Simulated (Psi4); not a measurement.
**CsCl (SMILES [Cl][Cs]): CCSD(T)/def2-SVP (core potential, sweep point 2)**

What is the vertical ionisation energy of CsCl at CCSD(T)/def2-SVP (core potential, sweep point 2)? Input form: a Python script.

The results are computed with Psi4 1.11.

**Experimental background.**

The equilibrium Cs–Cl distance is 2.9063 Å by microwave spectroscopy, a compiled value [2]; another compilation gives 2.91 Å [1], which is the same length to fewer decimals. Two compiled bond energies refer to the diatomic molecule: 435 kJ/mol [4], an older figure that later values slightly exceed, and 105 kcal/mol [5], which is about 4 kJ/mol higher. Separation into the ions Cs⁺ and Cl⁻ takes 4.870 eV, a compiled experimental De [3]. This is a different quantity from the energy needed to form neutral atoms, and it is larger by about 0.3 eV, because ionizing caesium costs more than chlorine returns on taking up the electron. The equilibrium distance and De both refer to the potential minimum and can be set directly beside a static calculation, whereas a dissociation energy counted from the vibrational ground state is smaller by the zero-point energy, roughly 0.01 eV.

The compiled electric dipole moments are 10.36 D [1], 10.42 D [7] and 10.5 D [6]. The last is an old value, slightly above the modern one of about 10.4 D. For the quadrupole coupling of the ³⁵Cl nucleus, a magnitude of 3 MHz is compiled [8]; this is a rough, old figure, and later measurements give a smaller coupling, so it indicates only that the coupling is weak and is no test of a calculated field gradient.

Sources

[1] a printed reference work, on dipole moments and bond data of small molecules
[2] a printed reference work, on bond lengths and angles of gas-phase inorganic molecules
[3] a printed reference work, on ionic bond model for alkali halide molecules
[4] a printed reference work, on melting points, boiling points and bond dissociation energies
[5] a printed reference work, on polar covalence and bond energies of gaseous halides
[6] a printed reference work, on ionic character and dipole moments of diatomics
[7] a printed reference work, on bond lengths and dipole moments of small molecules
[8] a printed reference work, on nuclear quadrupole coupling in diatomic halides

The runs below aren't set against these values.

**1. Starting point**

CsCl has 2 atoms, charge 0, and is taken as a singlet. SMILES: `[Cl][Cs]`. Geometry: the measured bond length.

Bond lengths: Cl1–Cs2 2.906 Å.

**2. The energy at CCSD(T)/def2-SVP (core potential, sweep point 2)**

clcs.py

```python
import psi4

psi4.set_memory('1600 MB')
psi4.set_num_threads(1)
psi4.core.set_output_file('output.dat', False)

molecule = psi4.geometry("""
0 1
Cl     0.000000     0.000000     0.000000
Cs     0.000000     0.000000     2.906272
units angstrom
symmetry c1
""")

psi4.set_options({
    'reference': 'rhf',
    'puream': True,
    'scf_type': 'pk',
    'num_frozen_docc': 5,
})

result = psi4.energy('ccsd(t)/def2-SVP')
print(f'ccsd(t)/def2-SVP energy: {result:.10f} Eh')
```

Run with:

```bash
$ python clcs.py
```

output.dat (excerpt; [...] marks lines left out):

```text
[...]
    !!!  WARNING: ECP capability is in beta. Please check occupations closely.  !!!
[...]
  Running in c1 symmetry.
[...]
  Nuclear repulsion =   27.858408721726676
[...]
  Multiplicity = 1
[...]
  Nalpha       = 13
  Nbeta        = 13
[...]
    Number of basis functions: 42
[...]
   @RHF iter   1:  -479.24383338546539   -7.79037e-01   6.15077e-03 ADIIS/DIIS
[...]
   @RHF iter  10:  -479.29198346697734   -1.42109e-12   1.41564e-09 DIIS
[...]
    Orbital Energies [Eh]
    ---------------------
    Doubly Occupied:
       1A   -104.624045     2A    -10.384937     3A     -7.858708
       4A     -7.858307     5A     -7.858307     6A     -1.304754
       7A     -0.907046     8A     -0.672119     9A     -0.672119
      10A     -0.661978    11A     -0.320000    12A     -0.318439
      13A     -0.318439
[...]
  @RHF Final Energy:  -479.29198346697734
   => Energetics <=
    Nuclear Repulsion Energy =             27.8584087217266756
    One-Electron Energy =                -726.7823926382377522
    Two-Electron Energy =                 219.6320004495337912
    Total Energy =                       -479.2919834669773422
[...]
 Multipole Moments:
 ------------------------------------------------------------------------------------
     Multipole            Electronic (a.u.)      Nuclear  (a.u.)        Total (a.u.)
 ------------------------------------------------------------------------------------
 L = 1.  Multiply by 2.5417464519 to convert [e a0] to [Debye]
 Dipole X            :          0.0000000            0.0000000            0.0000000
 Dipole Y            :          0.0000000            0.0000000            0.0000000
 Dipole Z            :         67.7662702          -63.6205596            4.1457106
 Magnitude           :                                                    4.1457106
[...]
      * MP2 total energy                      = -479.463737881762711
[...]
      * CCSD total energy                     = -479.479245567709654
[...]
      * CCSD(T) total energy                  = -479.482261530731250
```

The script printed:

```text
ccsd(t)/def2-SVP energy: -479.4822615307 Eh
```

Wall time 4.5 s (1 thread of Intel Xeon Platinum 8488C (Sapphire Rapids), shared host); peak memory 0.22 GiB.

**3. The doublet cation, same level**

calc.py

```python
import psi4

psi4.set_memory('1600 MB')
psi4.set_num_threads(1)
psi4.core.set_output_file('run.log', False)

molecule = psi4.geometry("""
1 2
Cl     0.000000     0.000000     0.000000
Cs     0.000000     0.000000     2.906272
symmetry c1
""")

psi4.set_options({
    'basis': 'def2-SVP',
    'reference': 'uhf',
    'puream': True,
    'scf_type': 'pk',
    'num_frozen_docc': 5,
    'maxiter': 150,
})

result, w = psi4.energy("ccsd(t)", return_wfn=True)
print(f'total energy {result:.8f} hartree = {result * 27.211386:.5f} eV')
```

Run with:

```bash
$ python calc.py
```

run.log (excerpt; [...] marks lines left out):

```text
[...]
    !!!  WARNING: ECP capability is in beta. Please check occupations closely.  !!!
[...]
  Running in c1 symmetry.
[...]
  Nuclear repulsion =   27.858408721726676
[...]
  Multiplicity = 2
[...]
  Nalpha       = 13
  Nbeta        = 12
[...]
    Number of basis functions: 42
[...]
   @UHF iter   1:  -479.00409473297077   -5.39298e-01   3.24479e-03 ADIIS/DIIS
[...]
   @UHF iter  11:  -479.02920260629656    0.00000e+00   3.39981e-09 DIIS
[...]
   @S^2 Observed:                7.560400307E-01
[...]
    Orbital Energies [Eh]
    ---------------------
    Alpha Occupied:
       1A   -105.021718     2A    -10.782905     3A     -8.275812
       4A     -8.250199     5A     -8.250199     6A     -1.503389
       7A     -1.310664     8A     -0.888601     9A     -0.862284
      10A     -0.862284    11A     -0.731091    12A     -0.674281
      13A     -0.674281
    Alpha Virtual:
      14A     -0.119816    15A     -0.079938    16A     -0.079938
      17A     -0.075815    18A     -0.052337    19A     -0.052337
      20A     -0.044088    21A     -0.038422    22A     -0.038422
      23A     -0.018865    24A      0.080280    25A      0.080280
[...]
  @UHF Final Energy:  -479.02920260629656
   => Energetics <=
    Nuclear Repulsion Energy =             27.8584087217266756
    One-Electron Energy =                -718.6135457514894824
    Two-Electron Energy =                 211.7259344234662990
    Total Energy =                       -479.0292026062965647
  UHF NO Occupations:
  HONO-2 :   11  A 1.9998703
  HONO-1 :   12  A 1.9972174
[...]
 Multipole Moments:
 ------------------------------------------------------------------------------------
     Multipole            Electronic (a.u.)      Nuclear  (a.u.)        Total (a.u.)
 ------------------------------------------------------------------------------------
 L = 1.  Multiply by 2.5417464519 to convert [e a0] to [Debye]
 Dipole X            :         -0.0000000            0.0000000           -0.0000000
 Dipole Y            :         -0.0000000            0.0000000           -0.0000000
 Dipole Z            :         64.5070286          -63.6205596            0.8864690
 Magnitude           :                                                    0.8864690
[...]
      * MP2 total energy                      = -479.173586674852970
[...]
      * CCSD total energy                     = -479.194273865651667
[...]
      * CCSD(T) total energy                     = -479.196326882939786
```

The script printed:

```text
total energy -479.19632688 hartree = -13039.59622 eV
```

Run time: 5.4 s. Hardware: 1 thread of Intel Xeon Platinum 8488C (Sapphire Rapids), shared host; peak memory 0.22 GiB.

**4. What came out**

At CCSD(T)/def2-SVP (core potential, sweep point 2), 5 core orbitals frozen:

```
                                                                  quantity          value
                                                singlet CsCl: total energy  -479.48226 Eh
                         singlet CsCl: HOMO energy (Hartree–Fock orbitals)       -8.67 eV
                         singlet CsCl: LUMO energy (Hartree–Fock orbitals)       -0.15 eV
                       singlet CsCl: HOMO–LUMO gap (Hartree–Fock orbitals)        8.51 eV
                 singlet CsCl: correlation energy (5 core orbitals frozen)     -190.3 mEh
                                              singlet CsCl: (T) correction      -3.02 mEh
                                               singlet CsCl: T1 diagnostic          0.010
                                              doublet cation: total energy  -479.19633 Eh
doublet cation: HOMO energy (Hartree–Fock orbitals) (highest over α and β)      -17.70 eV
 doublet cation: LUMO energy (Hartree–Fock orbitals) (lowest over α and β)       -5.88 eV
               doublet cation: correlation energy (5 core orbitals frozen)     -167.1 mEh
                                            doublet cation: (T) correction      -2.05 mEh
                         doublet cation: ⟨S²⟩ of the reference determinant          0.756
                                             doublet cation: T1 diagnostic          0.011
                        vertical ionisation energy (to the doublet cation)       7.781 eV
```

What this shows: The vertical ionisation energy comes to 7.78 eV (179 kcal/mol). The triples (singlet CsCl) make up 1.6 % of the correlation energy. The triples (doublet cation) make up 1.2 % of the correlation energy.
